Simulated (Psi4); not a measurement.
**CH3Br (bromomethane) at PBE/def2-TZVP (sweep point 3)**

What is the vertical electron affinity of CH3Br (bromomethane) at PBE/def2-TZVP (sweep point 3)? 

Program for the calculation: Psi4 1.11.

**Experimental background.**

Bromomethane is a symmetric top of C₃ᵥ symmetry, in which a polar single bond along the threefold axis joins a methyl group to bromine. The values below are compiled ones from reference works, and serve as a guide rather than as a fine test of a calculation.

The length of the C–Br bond is given as 1.939 Å from spectroscopy [6], as 1.936 Å in an older literature value [7] and as 193 pm [5]. The rotational constant B, perpendicular to the axis, is 9568.19 MHz [12]; the ground-state B₀ of 0.319160 cm⁻¹ [1] is the same result in other units. Its size fits the isotopologue with ⁷⁹Br, whose mass is the one to use in a comparison.

The polarity of the bond shows in the gas-phase dipole moment, listed as 1.82 D [2], 1.822 D [3] and 1.81 D [4]. The mean polarisability is 5.51 × 10⁻²⁴ cm³, an older value [17].

Infrared spectroscopy of the gas gives all six fundamentals. The C–Br stretch ν₃ lies at 611 cm⁻¹, the methyl rock ν₆ at 953.8 cm⁻¹, and the symmetric and degenerate methyl deformations ν₂ and ν₅ at 1305.1 and 1443.1 cm⁻¹ [1]. The symmetric and degenerate C–H stretches, ν₁ and ν₄, are at 2972 and 3056.3 cm⁻¹ [1]. These are observed, anharmonic frequencies: harmonic ones would be higher, by roughly 4 % for the C–H stretches and by only 1 or 2 % for the C–Br stretch.

Breaking the C–Br bond to give CH₃ and Br takes 294 kJ/mol [5]. A static well depth computed without spin-orbit coupling should be larger, for two reasons. The molecule loses roughly 17 kJ/mol of zero-point energy on dissociation, and spin-orbit coupling lowers the free bromine atom by roughly 15 kJ/mol.

The standard enthalpy of formation of the gas is −35.5 kJ/mol in one reference work [10] and −35.4 kJ/mol in another [11]. An older compilation has −8.4 kcal/mol at 298 K, or about −35 kJ/mol, and −4.72 kcal/mol at 0 K [9]. The two temperatures thus differ by 3.7 kcal/mol, and a computed value has to be matched to the right one. By convention the standard state of bromine at 298 K is the liquid, not gaseous Br₂.

The lone pairs on bromine govern the remaining energies. The first ionisation potential is 10.54 eV, a literature value quoted in a reference work [16], and the proton affinity is 664.2 kJ/mol [8]. In the ultraviolet, the A–X absorption is a continuum with its maximum at 49000 cm⁻¹ [1]; this is the top of a broad band, not an adiabatic excitation energy.

Methyl proton shifts of 2.69 ppm [13], 2.7 ppm [14] and, relative to tetramethylsilane, 2.68 ppm [15] are also tabulated. They are probably solution values, and so are doubtful as data for the free molecule.

Sources

[1] a printed reference work, on electronic states and constants of methyl halide molecules
[2] a printed reference work, on dipole moments of bonds and organic groups
[3] a printed reference work, on permittivity and dipole moments of gases
[4] a printed reference work, on selected electric dipole moments of small molecules
[5] a printed reference work, on naming, properties and preparation of alkyl halides
[6] a printed reference work, on bond lengths and angles of small carbon compounds
[7] a printed reference work, on hydrolysis kinetics and structure of acyl halides
[8] a printed reference work, on gas-phase proton affinities of small molecules
[9] a printed reference work, on thermochemical properties of small carbon compounds
[10] a printed reference work, on standard thermodynamic properties of carbon compounds
[11] a printed reference work, on standard thermodynamic properties of chemical substances
[12] a printed reference work, on rotational energy levels of symmetric rotor molecules
[13] a printed reference work, on organic acidities, proton shifts and infrared bands
[14] a printed reference work, on proton NMR shifts, units and azeotrope tables
[15] a printed reference work, on proton NMR chemical shifts and substituent effects
[16] a printed reference work, on ion-molecule reactions of neopentane with additives
[17] a printed reference work, on dielectric and polar properties of organic molecules

This is context; the session makes no direct comparison.

## 1. The structure to begin with

The species is CH3Br (5 atoms), meant as a singlet with charge 0. As SMILES, `CBr`. The shape is that of a PBE0-D4/def2-TZVP optimisation.

Bond lengths: C1–Br2 1.933 Å, C1–H3 1.086 Å, C1–H4 1.086 Å, C1–H5 1.086 Å. Angles: Br2–C1–H3 108.0°, Br2–C1–H4 108.0°, Br2–C1–H5 108.0°, H3–C1–H4 110.9°, H3–C1–H5 110.9°, H4–C1–H5 110.9°.

## 2. A single-point energy at PBE/def2-TZVP (sweep point 3)

job.in

```
memory 1600 MB

molecule molecule1 {
  0 1
  C     -0.106300     0.123600     0.088400
  Br     1.001100    -1.164400    -0.833200
  H      0.516500     0.973700     0.351300
  H     -0.506300    -0.354100     0.978000
  H     -0.905000     0.421200    -0.584500
  units angstrom
  symmetry c1
}

set basis def2-TZVP
set puream true
set scf_type pk
set dft_radial_points 99
set dft_spherical_points 590

energy("pbe")
```

The run is started by

```bash
psi4 job.in job.out -n 1
```

job.out:

```text
[...]
  Running in c1 symmetry.
[...]
  Nuclear repulsion =   89.459743213779106
[...]
  Multiplicity = 1
[...]
  Nalpha       = 22
  Nbeta        = 22
[...]
    Number of basis functions: 97
[...]
   @RKS iter   1: -2613.07883290533846   -1.14145e+00   1.74134e-02 DIIS/ADIIS
[...]
   @RKS iter   9: -2613.63404162947791   -1.20876e-08   1.63788e-07 DIIS
[...]
    Orbital Energies [Eh]
    ---------------------
    Doubly Occupied:
       1A   -481.002097     2A    -61.807184     3A    -55.721680
       4A    -55.717346     5A    -55.717346     6A     -9.933034
       7A     -8.402761     8A     -6.280991     9A     -6.268019
      10A     -6.268019    11A     -2.482393    12A     -2.479068
      13A     -2.479068    14A     -2.469483    15A     -2.469483
      16A     -0.739957    17A     -0.609485    18A     -0.400006
      19A     -0.399983    20A     -0.355204    21A     -0.243581
      22A     -0.243578
[...]
  @RKS Final Energy: -2613.63404162947791
   => Energetics <=
    Nuclear Repulsion Energy =             89.4597432137791060
    One-Electron Energy =               -3813.1221574935475473
    Two-Electron Energy =                1207.4133710908095054
    DFT Exchange-Correlation Energy =     -97.3849984405187001
    Empirical Dispersion Energy =           0.0000000000000000
    VV10 Nonlocal Energy =                  0.0000000000000000
    Total Energy =                      -2613.6340416294779061
[...]
 Multipole Moments:
 ------------------------------------------------------------------------------------
     Multipole            Electronic (a.u.)      Nuclear  (a.u.)        Total (a.u.)
 ------------------------------------------------------------------------------------
 L = 1.  Multiply by 2.5417464519 to convert [e a0] to [Debye]
 Dipole X            :          4.2667896           -4.6833051           -0.4165155
 Dipole Y            :         -4.9628167            5.4472597            0.4844430
 Dipole Z            :         -3.5512191            3.8978624            0.3466433
 Magnitude           :                                                    0.7268643
[...]
```

Wall time 13 s (1 thread of Intel Xeon Platinum 8488C (Sapphire Rapids), shared host); peak memory 0.76 GiB.

## 3. The doublet anion at the same level

calc.in

```
memory 1600 MB

molecule system {
  -1 2
  C     -0.106300     0.123600     0.088400
  Br     1.001100    -1.164400    -0.833200
  H      0.516500     0.973700     0.351300
  H     -0.506300    -0.354100     0.978000
  H     -0.905000     0.421200    -0.584500
  units angstrom
  symmetry c1
}

set {
  basis def2-TZVP
  reference uks
  puream true
  scf_type pk
  dft_radial_points 99
  dft_spherical_points 590
  maxiter 150
}

E, wfn = energy('pbe', return_wfn=True)
print_variables()
```

The run is started by

```bash
psi4 -i calc.in -o calc.out -n 1
```

calc.out:

```text
[...]
  Running in c1 symmetry.
[...]
  Nuclear repulsion =   89.459743213779106
[...]
  Multiplicity = 2
[...]
  Nalpha       = 23
  Nbeta        = 22
[...]
    Number of basis functions: 97
[...]
   @UKS iter   1: -2612.68619391346738   -7.48812e-01   1.94042e-02 ADIIS/DIIS
[...]
   @UKS iter  10: -2613.56385110102883   -3.28778e-08   4.49584e-07 DIIS
[...]
   @S^2 Observed:                7.509953080E-01
[...]
    Orbital Energies [Eh]
    ---------------------
    Alpha Occupied:
       1A   -480.760487     2A    -61.565778     3A    -55.479431
       4A    -55.476384     5A    -55.476384     6A     -9.670335
       7A     -8.162436     8A     -6.038182     9A     -6.029083
      10A     -6.029083    11A     -2.240429    12A     -2.238045
      13A     -2.238045    14A     -2.231329    15A     -2.231329
      16A     -0.506094    17A     -0.380057    18A     -0.172636
      19A     -0.172614    20A     -0.124289    21A     -0.023944
      22A     -0.023941    23A      0.166287
    Alpha Virtual:
      24A      0.210877    25A      0.251884    26A      0.251900
[...]
  @UKS Final Energy: -2613.56385110102883
   => Energetics <=
    Nuclear Repulsion Energy =             89.4597432137791060
    One-Electron Energy =               -3823.5028485138172982
    Two-Electron Energy =                1218.0991674529086595
    DFT Exchange-Correlation Energy =     -97.6199132538992700
    Empirical Dispersion Energy =           0.0000000000000000
    VV10 Nonlocal Energy =                  0.0000000000000000
    Total Energy =                      -2613.5638511010288312
[...]
 Multipole Moments:
 ------------------------------------------------------------------------------------
     Multipole            Electronic (a.u.)      Nuclear  (a.u.)        Total (a.u.)
 ------------------------------------------------------------------------------------
 L = 1.  Multiply by 2.5417464519 to convert [e a0] to [Debye]
 Dipole X            :          5.1716615           -4.6833051            0.4883564
 Dipole Y            :         -6.0153428            5.4472597           -0.5680831
 Dipole Z            :         -4.3044175            3.8978624           -0.4065552
 Magnitude           :                                                    0.8523482
[...]
```

Wall time 17 s (1 thread of Intel Xeon Platinum 8488C (Sapphire Rapids), shared host); peak memory 0.77 GiB.

## 4. What came out

At PBE/def2-TZVP (sweep point 3):

```
                                         quantity           value
                      singlet CH3Br: total energy  -2613.63404 Eh
                     singlet CH3Br: dipole moment          1.85 D
                       singlet CH3Br: HOMO energy        -6.63 eV
                       singlet CH3Br: LUMO energy        -0.95 eV
                     singlet CH3Br: HOMO–LUMO gap         5.68 eV
                      doublet anion: total energy  -2613.56385 Eh
doublet anion: HOMO energy (highest over α and β)         4.52 eV
 doublet anion: LUMO energy (lowest over α and β)         5.25 eV
                              doublet anion: ⟨S²⟩           0.751
vertical electron affinity (to the doublet anion)       -1.910 eV
```

In words: The anion lies 1.91 eV (44 kcal/mol) above the neutral: the electron isn't bound at this level, and such a value depends on the basis. Without diffuse functions anions come out too high. The HOMO (doublet anion) lies at positive energy, 4.52 eV, as semi-local functionals often give for anions; only total energies tell whether the electron is bound.
